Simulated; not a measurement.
**One shape, several levels: CF2 (SMILES F[C]F)**

We compute a comparison of 5 runs (HF/def2-SVP, PBE/STO-3G, B3LYP/3-21G, SVWN5/6-31G, PBE0/def2-SVP) of CF2. 

The results are computed with an electronic-structure code.

10 further runs of the same task are left out: 2 for a known fault of the program, 1 that didn't finish, 7 set aside as unsound or not needed. Runs told in other sessions of the task aren't counted.

**What is known from experiment.**

Difluorocarbene is a bent triatomic molecule with a singlet ground state, X ¹A₁. The values below are for the gas and come from reference works.

The rotational constants of the ground vibrational level are A₀ = 2.947 cm⁻¹, B₀ = 0.417 cm⁻¹ and C₀ = 0.365 cm⁻¹ [6], which make the molecule a nearly prolate asymmetric top. The F–C–F angle is 104.9° in the r₀ structure [6], an effective geometry that includes zero-point motion. The electric dipole moment is given as 0.47 D [4] and 0.46 D [5].

The enthalpy of formation from the elements, derived from a photoionization onset, is −199.7 ± 5.6 kJ/mol at 0 K and −199.2 ± 5.6 kJ/mol at 298 K [1]. Another compiled value at 298 K is −194.1 ± 9.2 kJ/mol [3], which agrees within the uncertainties. An old value for 0 K, −43.6 ± 1.5 kcal/mol [2], or about −180 kJ/mol, is less negative than later work indicates, and its stated uncertainty should not be relied on. In a comparison made through atomization energies, the zero-point energy of CF₂, roughly 18 kJ/mol, has to be subtracted from the static binding energy; it is larger than any of these uncertainties.

The electron affinity is listed as 0.165 ± 0.01 eV [8]. This is an older value, and later work gives about 0.18 eV.

In fluorocarbon plasmas, CF₂ has been detected by laser-induced fluorescence with excitation at 226 nm in the A ¹B₁ ← X ¹A₁ system [7]. That wavelength pumps a high vibronic band. It is neither the absorption maximum nor the band origin, which lies near 270 nm, and so is not a vertical or adiabatic excitation energy.

Sources

[1] a printed reference work, on dissociative photoionization thermochemistry of fluorinated ethenes
[2] a printed reference work, on enthalpies of formation of small gas molecules
[3] a printed reference work, on heats of formation of free radicals
[4] a printed reference work, on electric dipole moments of small molecules
[5] a printed reference work, on gas-phase electric dipole moments of small molecules
[6] a printed reference work, on rotational constants and geometry of small molecules
[7] a printed reference work, on laser-induced fluorescence detection of plasma species
[8] a printed reference work, on electron affinities of molecules and radicals

This is context; the session makes no direct comparison.

## (1) Starting point

The species is CF2 (3 atoms), meant as a singlet with charge 0. SMILES: `F[C]F`. The coordinates come from a PBE0-D4/def2-TZVP relaxation.

Bond lengths: F1–C2 1.296 Å, C2–F3 1.296 Å. Angles: F1–C2–F3 104.7°.

## (2) Energy and forces at HF/def2-SVP (run 1)

Input file in.yaml:

```yaml
crystal:
  periodic: [false, false, false]
  atoms:
    - {symbol: F, position_ang: [0.316310, 0.971410, 0.281600]}
    - {symbol: C, position_ang: [0.382340, -0.318520, 0.175150]}
    - {symbol: F, position_ang: [-0.698640, -0.652890, -0.456750]}
basis:
  gaussian:
    orbitals: def2-SVP
output: {forces: true, orbitals: {seedname: orbitals}}
accuracy: high
hamiltonian:
  xc: hf
```

The run is started by

```sh
$ dft run in.yaml --threads 1 --pin off --max-ram 3480MiB --events-out events.jsonl --progress --plain --runs-dir runs
```

The log of the run:

```text
Warning: RAYON_NUM_THREADS=1 ignored (pool sized by the plan → 1); use --threads N
Functional definition: HF
  name "HF"
  exchange = exact_x
  correlation = 0
845 factors; integrals over basis functions are off by at most 2.5e-9 eV
mean field evaluation 1: about -6433.0644 eV, gradient 2.8e1 eV
mean field evaluation 2: about -6433.0697 eV, gradient 2.8e1 eV
mean field evaluation 4: about -6434.5807 eV, gradient 2.6e0 eV
mean field evaluation 8: about -6434.6102 eV, gradient 1.9e-4 eV
mean field -6434.61022862 eV, -236.4675643663 hartree, gradient 1.9e-8 eV, S^2 0.000000; 0 other end points of the search recorded, 0 dependent functions left out
the calculation of the forces begins
reference -6434.61022862 eV, -236.4675643663 hartree; 12, 12 occupied and 30, 30 virtual orbitals, 845 factors
Total energy: -6434.61022862 eV, -236.4675643663 hartree
Atom 0 at     0.316310     0.971410     0.281600 Å, force     0.004643    -1.456122    -0.158629 eV/Å
Atom 1 at     0.382340    -0.318520     0.175150 Å, force    -1.202854     1.002087    -0.551032 eV/Å
Atom 2 at    -0.698640    -0.652890    -0.456750 Å, force     1.198211     0.454036     0.709661 eV/Å
Dipole moment:    -0.052137     0.043434    -0.023884 e Å
```

Wall time 0.48 s (1 thread of Arm Neoverse V1, shared host).

## (3) Energy and forces at PBE/STO-3G (run 2)

Input file run.yaml:

```yaml
crystal:
  periodic: [false, false, false]
  atoms:
    - {symbol: F, position_ang: [0.316310, 0.971410, 0.281600]}
    - {symbol: C, position_ang: [0.382340, -0.318520, 0.175150]}
    - {symbol: F, position_ang: [-0.698640, -0.652890, -0.456750]}
basis:
  gaussian: {orbitals: STO-3G}
hamiltonian: {xc: pbe}
output: {forces: true, orbitals: {seedname: orbitals}}
accuracy: high
magnetization: {spin_polarized: false}
```

The run is started by

```sh
$ dft run run.yaml --threads 1 --pin off --max-ram 3480MiB --events-out events.jsonl --progress --plain --runs-dir runs
```

The log of the run, shortened:

```text
Warning: RAYON_NUM_THREADS=1 ignored (pool sized by the plan → 1); use --threads N
Functional definition: PBE
  name "PBE"
[...]
252 factors; integrals over basis functions are off by at most 3.4e-8 eV
[...]
mean field -6370.17943110 eV, -234.0997762301 hartree, gradient 3.6e-8 eV, S^2 0.000000; 0 other end points of the search recorded, 0 dependent functions left out
[...]
reference -6370.17943185 eV, -234.0997762579 hartree; 12, 12 occupied and 3, 3 virtual orbitals, 252 factors
Total energy: -6370.17943185 eV, -234.0997762579 hartree
Atom 0 at     0.316310     0.971410     0.281600 Å, force    -0.315800     5.099568     0.390701 eV/Å
Atom 1 at     0.382340    -0.318520     0.175150 Å, force     4.606570    -3.837692     2.110287 eV/Å
Atom 2 at    -0.698640    -0.652890    -0.456750 Å, force    -4.290769    -1.261876    -2.500988 eV/Å
Dipole moment:    -0.212300     0.176865    -0.097255 e Å
```

Run time: 0.76 s. Hardware: 1 thread of Arm Neoverse V1, shared host.

Run 3 isn't shown in full; the table further down has it.

## (4) Energy and forces at SVWN5/6-31G (run 4)

Input file input.yaml:

```yaml
basis:
  gaussian:
    orbitals: 6-31G
crystal:
  periodic: [false, false, false]
  atoms:
    - {symbol: F, position_ang: [0.316310, 0.971410, 0.281600]}
    - {symbol: C, position_ang: [0.382340, -0.318520, 0.175150]}
    - {symbol: F, position_ang: [-0.698640, -0.652890, -0.456750]}
accuracy: high
hamiltonian:
  xc: {name: SVWN5}
output: {forces: true, orbitals: {seedname: orbitals}}
```

The run is started by

```sh
$ dft run input.yaml --threads 1 --pin off --max-ram 3480MiB --events-out events.jsonl --progress --plain --runs-dir runs
```

The log of the run, shortened:

```text
Warning: RAYON_NUM_THREADS=1 ignored (pool sized by the plan → 1); use --threads N
Functional definition: SVWN5
  name "SVWN5"
[...]
559 factors; integrals over basis functions are off by at most 4.0e-9 eV
[...]
mean field -6422.01055589 eV, -236.0045349340 hartree, gradient 3.1e-8 eV, S^2 0.000000; 0 other end points of the search recorded, 0 dependent functions left out
[...]
reference -6422.01055695 eV, -236.0045349727 hartree; 12, 12 occupied and 15, 15 virtual orbitals, 559 factors
Total energy: -6422.01055695 eV, -236.0045349727 hartree
Atom 0 at     0.316310     0.971410     0.281600 Å, force    -0.069784     3.012845     0.295101 eV/Å
Atom 1 at     0.382340    -0.318520     0.175150 Å, force     2.567963    -2.139347     1.176393 eV/Å
Atom 2 at    -0.698640    -0.652890    -0.456750 Å, force    -2.498178    -0.873498    -1.471494 eV/Å
Dipole moment:    -0.117339     0.097754    -0.053753 e Å
```

Wall time 0.86 s (1 thread of Arm Neoverse V1, shared host).

## (5) Energy and gradient at PBE0/def2-SVP (run 5)

Input file input.yaml:

```yaml
crystal:
  periodic: [false, false, false]
  atoms:
    - {symbol: F, position_ang: [0.316310, 0.971410, 0.281600]}
    - {symbol: C, position_ang: [0.382340, -0.318520, 0.175150]}
    - {symbol: F, position_ang: [-0.698640, -0.652890, -0.456750]}
basis:
  gaussian: {orbitals: def2-SVP}
hamiltonian: {xc: pbe0}
output: {forces: true, orbitals: {seedname: orbitals}}
accuracy: high
```

The run is started by

```sh
$ dft run input.yaml --threads 1 --pin off --max-ram 3480MiB --events-out events.jsonl --progress --plain --runs-dir runs
```

The log of the run, shortened:

```text
Warning: RAYON_NUM_THREADS=1 ignored (pool sized by the plan → 1); use --threads N
Functional definition: PBE0
  name "PBE0"
[...]
845 factors; integrals over basis functions are off by at most 2.5e-9 eV
[...]
mean field -6456.64820464 eV, -237.2774450471 hartree, gradient 3.9e-8 eV, S^2 0.000000; 0 other end points of the search recorded, 0 dependent functions left out
[...]
reference -6456.64820567 eV, -237.2774450852 hartree; 12, 12 occupied and 30, 30 virtual orbitals, 845 factors
Total energy: -6456.64820567 eV, -237.2774450852 hartree
Atom 0 at     0.316310     0.971410     0.281600 Å, force     0.001551    -0.208587    -0.022236 eV/Å
Atom 1 at     0.382340    -0.318520     0.175150 Å, force    -0.173472     0.144518    -0.079468 eV/Å
Atom 2 at    -0.698640    -0.652890    -0.456750 Å, force     0.171921     0.064069     0.101704 eV/Å
Dipole moment:    -0.117130     0.097580    -0.053658 e Å
```

Wall time 1.5 s (1 thread of Arm Neoverse V1, shared host).

## (6) The series

| run | level | energy (Eh) | dipole moment (D) | HOMO energy (eV) | LUMO energy (eV) | wall time |
| --- | --- | --- | --- | --- | --- | --- |
| 1 | HF/def2-SVP | -236.467564 | 0.35 | -12.89 | 2.48 | 0.48 s |
| 2 | PBE/STO-3G | -234.099776 | 1.41 | -2.00 | 1.09 | 0.76 s |
| 3 | B3LYP/3-21G | -236.388061 | 0.77 | -7.68 | -1.92 | 1 s |
| 4 | SVWN5/6-31G | -236.004535 | 0.78 | -6.66 | -3.64 | 0.86 s |
| 5 | PBE0/def2-SVP | -237.277445 | 0.78 | -8.50 | -2.09 | 1.5 s |

## (7) Outcome

| quantity | value |
| --- | --- |
| run 5: total energy | -237.27745 Eh |
| run 5: dipole moment | 0.78 D |
| run 5: HOMO energy | -8.50 eV |
| run 5: LUMO energy | -2.09 eV |
| run 5: HOMO–LUMO gap | 6.41 eV |
| run 5: largest force on an atom | 0.239 eV/Å |

What this shows: The dipole moment (its size) runs from 0.35 D (HF/def2-SVP) to 1.41 D (PBE/STO-3G). The two ends differ in method and basis. The HOMO–LUMO gap runs from 3.02 eV (SVWN5/6-31G) to 15.37 eV (HF/def2-SVP). Totals of different functionals can't be ranked against each other. In run 2 the basis is minimal, so the values are rough. All runs together took 4.7 s, the longest 1.5 s.
